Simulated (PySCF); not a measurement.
# PO (Phosphorus monoxide): UHF/3-21G

Aim: the vertical ionisation energy of PO (Phosphorus monoxide) at UHF/3-21G, from 2 runs. 

The results are computed with PySCF 2.14.0.

2 further runs of the same task are left out: 2 set aside as unsound or not needed. Runs told in other sessions of the task aren't counted.

**What is known from experiment.**

Q: How long is the bond?
A: Ultraviolet spectroscopy gives an equilibrium length $r_e = 1.4759$ Å [6]. An older compiled distance is $147.4$ pm [5]. Another old value, $1.449$ Å [4], is too short: it disagrees with the rotational constant below, whereas $1.4759$ Å fits it.

Q: What is the rotational constant?
A: For $^{31}\mathrm{P}^{16}\mathrm{O}$ in its $X\,^2\Pi$ ground state, the compiled $B_e$ is $0.7337$ cm$^{-1}$ [1].

Q: How far is the ground state split?
A: The two components of $X\,^2\Pi$ lie $223.8$ cm$^{-1}$ apart, an old value read from the heads of electronic bands [8].

Q: How strongly does PO bind an electron?
A: Compiled electron affinities of the neutral radical are $1.092$ eV [3] and $1.11$ eV [2], the latter being the older value. Spin-orbit coupling lowers neutral PO by half the doublet splitting, so a calculation without it overestimates the affinity by roughly $0.01$ eV on this account.

Q: How strong is the bond?
A: The compiled bond energy is $141$ kcal/mol [7]. Zero-point vibration takes up roughly $2$ kcal/mol of the well depth, so a static calculation should give a larger figure than a dissociation energy counted from the lowest vibrational level.

Sources

[1] a printed reference work, on spectroscopic constants of diatomic molecules
[2] a printed reference work, on molecular dipole moments, polarizabilities and electron affinities
[3] a printed reference work, on electron affinities of atoms and small molecules
[4] a printed reference work, on dissociation energies and lengths of chemical bonds
[5] a printed reference work, on bond energies and lengths of gaseous monoxides
[6] a printed reference work, on gas-phase molecular structures of inorganic molecules
[7] a printed reference work, on lone pairs, electronegativity and diatomic bond energies
[8] a printed reference work, on spectroscopic constants of diatomic molecules

The runs below aren't set against these values.

## (1) The system as given

PO: 2 atoms, total charge 0, spin state doublet. SMILES: `O=[P]`. The shape is that of a GFN2-xTB optimisation.

Bond lengths: O1–P2 1.455 Å.

## (2) The energy at UHF/3-21G

The input, geometry.xyz:

```xyz
2
OP
O      0.000000     0.000000     0.000000
P      0.000000     0.000000     1.455090
```

The input, job.py:

```python
from pyscf import gto, scf

mol = gto.Mole()
mol.atom = 'geometry.xyz'
mol.max_memory = 1860
mol.spin = 1
mol.basis = '3-21g'
mol.verbose = 3
mol.charge = 0
mol.build()

mf = scf.UHF(mol)
mf.conv_tol = 1e-10
mf.kernel()
if not mf.converged:
    mf = mf.newton().run(mf.mo_coeff, mf.mo_occ)

e_tot = mf.e_tot
print('E = %.10f Eh' % e_tot)
```

On the command line:

```bash
$ OMP_NUM_THREADS=1 python job.py
```

Log:

```text
SCF not converged.
SCF energy = -413.385769216855 after 50 cycles  <S^2> = 0.77093367  2S+1 = 2.0208252
converged SCF energy = -413.389267864927  <S^2> = 1.0674985  2S+1 = 2.2956467
E = -413.3892678649 Eh
```

Wall time 0.95 s (1 thread of Arm Neoverse V1, shared host); peak memory 0.12 GiB.

## (3) The singlet cation at the same level

The input, run.py:

```python
from pyscf import gto, scf

mol = gto.M(
    atom='''
O      0.000000     0.000000     0.000000
P      0.000000     0.000000     2.749722
''',
    unit='bohr',
    verbose=4,
    max_memory=1860,
    basis='3-21g',
    charge=1,
)

mf = scf.RHF(mol)
mf.conv_tol = 1e-10
mf.kernel()
if not mf.converged:
    mf = mf.newton().run(mf.mo_coeff, mf.mo_occ)

energy = mf.e_tot
print('Final energy', energy)
```

On the command line:

```bash
$ OMP_NUM_THREADS=1 python run.py
```

Log:

```text
PySCF version 2.14.0

[INPUT] num. atoms = 2
[INPUT] num. electrons = 22
[INPUT] charge = 1
[INPUT] spin (= nelec alpha-beta = 2S) = 0
[INPUT] symmetry False subgroup None
[INPUT] Mole.unit = bohr
[INPUT] Symbol           X                Y                Z      unit          X                Y                Z       unit  Magmom
[INPUT]  1 O      0.000000000000   0.000000000000   0.000000000000 AA    0.000000000000   0.000000000000   0.000000000000 Bohr   0.0
[INPUT]  2 P      0.000000000000   0.000000000000   1.455090218765 AA    0.000000000000   0.000000000000   2.749722000000 Bohr   0.0

nuclear repulsion = 43.6407753220144
number of shells = 12
number of NR pGTOs = 42
number of NR cGTOs = 22
basis = 3-21g
ecp = {}

******** <class 'pyscf.scf.hf.RHF'> ********
method = RHF
initial guess = minao
damping factor = 0
level_shift factor = 0
DIIS = <class 'pyscf.scf.diis.CDIIS'>
diis_start_cycle = 1
diis_space = 8
diis_damp = 0
SCF conv_tol = 1e-10
SCF conv_tol_grad = None
SCF max_cycles = 50
direct_scf = True
direct_scf_tol = 1e-13
Set gradient conv threshold to 1e-05
Initial guess from minao.
init E= -413.212059939561
  HOMO = -0.436463193935854  LUMO = -0.0886594165873041  gap/eV = 9.46422
cycle= 1 E= -412.98104003045  delta_E= 0.231  |g|= 0.587  |ddm|= 1.71
  HOMO = -0.777435241164293  LUMO = -0.300246636680844  gap/eV = 12.98496
cycle= 2 E= -412.945991794885  delta_E= 0.035  |g|= 0.827  |ddm|= 1.11
  HOMO = -0.865348196619905  LUMO = -0.306566521993034  gap/eV = 15.20522
cycle= 3 E= -413.085001471503  delta_E= -0.139  |g|= 0.0258  |ddm|= 0.495
  HOMO = -0.848783178936345  LUMO = -0.282260907412554  gap/eV = 15.41586
cycle= 4 E= -413.085158990807  delta_E= -0.000158  |g|= 0.00475  |ddm|= 0.0287
  HOMO = -0.849308315005817  LUMO = -0.282307072118955  gap/eV = 15.42889
cycle= 5 E= -413.085169522606  delta_E= -1.05e-05  |g|= 0.00141  |ddm|= 0.0078
  HOMO = -0.849688759433944  LUMO = -0.282439520416413  gap/eV = 15.43564
cycle= 6 E= -413.08517095383  delta_E= -1.43e-06  |g|= 0.00058  |ddm|= 0.00299
  HOMO = -0.849816996059662  LUMO = -0.282421822628521  gap/eV = 15.43961
cycle= 7 E= -413.085171154861  delta_E= -2.01e-07  |g|= 5.65e-05  |ddm|= 0.00147
  HOMO = -0.849816199652164  LUMO = -0.282422367955152  gap/eV = 15.43957
cycle= 8 E= -413.085171156921  delta_E= -2.06e-09  |g|= 1.26e-05  |ddm|= 0.000166
  HOMO = -0.849817445073863  LUMO = -0.28242115199064  gap/eV = 15.43964
cycle= 9 E= -413.085171156959  delta_E= -3.73e-11  |g|= 1.93e-06  |ddm|= 1.96e-05
  HOMO = -0.849817669209691  LUMO = -0.282421294776945  gap/eV = 15.43964
Extra cycle  E= -413.085171156958  delta_E= 2.27e-13  |g|= 2.19e-06  |ddm|= 2.48e-06
converged SCF energy = -413.085171156958
Final energy -413.0851711569583
```

Wall time 0.69 s (1 thread of Arm Neoverse V1, shared host); peak memory 0.099 GiB.

## (4) What came out

At UHF/3-21G:

| quantity | value |
| --- | --- |
| doublet PO: total energy | -413.38927 Eh |
| doublet PO: dipole moment | 1.87 D |
| doublet PO: HOMO energy (highest over α and β) | -8.79 eV |
| doublet PO: LUMO energy (lowest over α and β) | 1.43 eV |
| doublet PO: ⟨S²⟩ | 1.067 |
| singlet cation: total energy | -413.08517 Eh |
| singlet cation: HOMO energy | -23.12 eV |
| singlet cation: LUMO energy | -7.69 eV |
| singlet cation: HOMO–LUMO gap | 15.44 eV |
| vertical ionisation energy (to the singlet cation) | 8.275 eV |

In words: The vertical ionisation energy comes to 8.27 eV (191 kcal/mol). ⟨S²⟩ (doublet PO) is 1.07 where a pure doublet has 0.75: the reference is spin-contaminated.
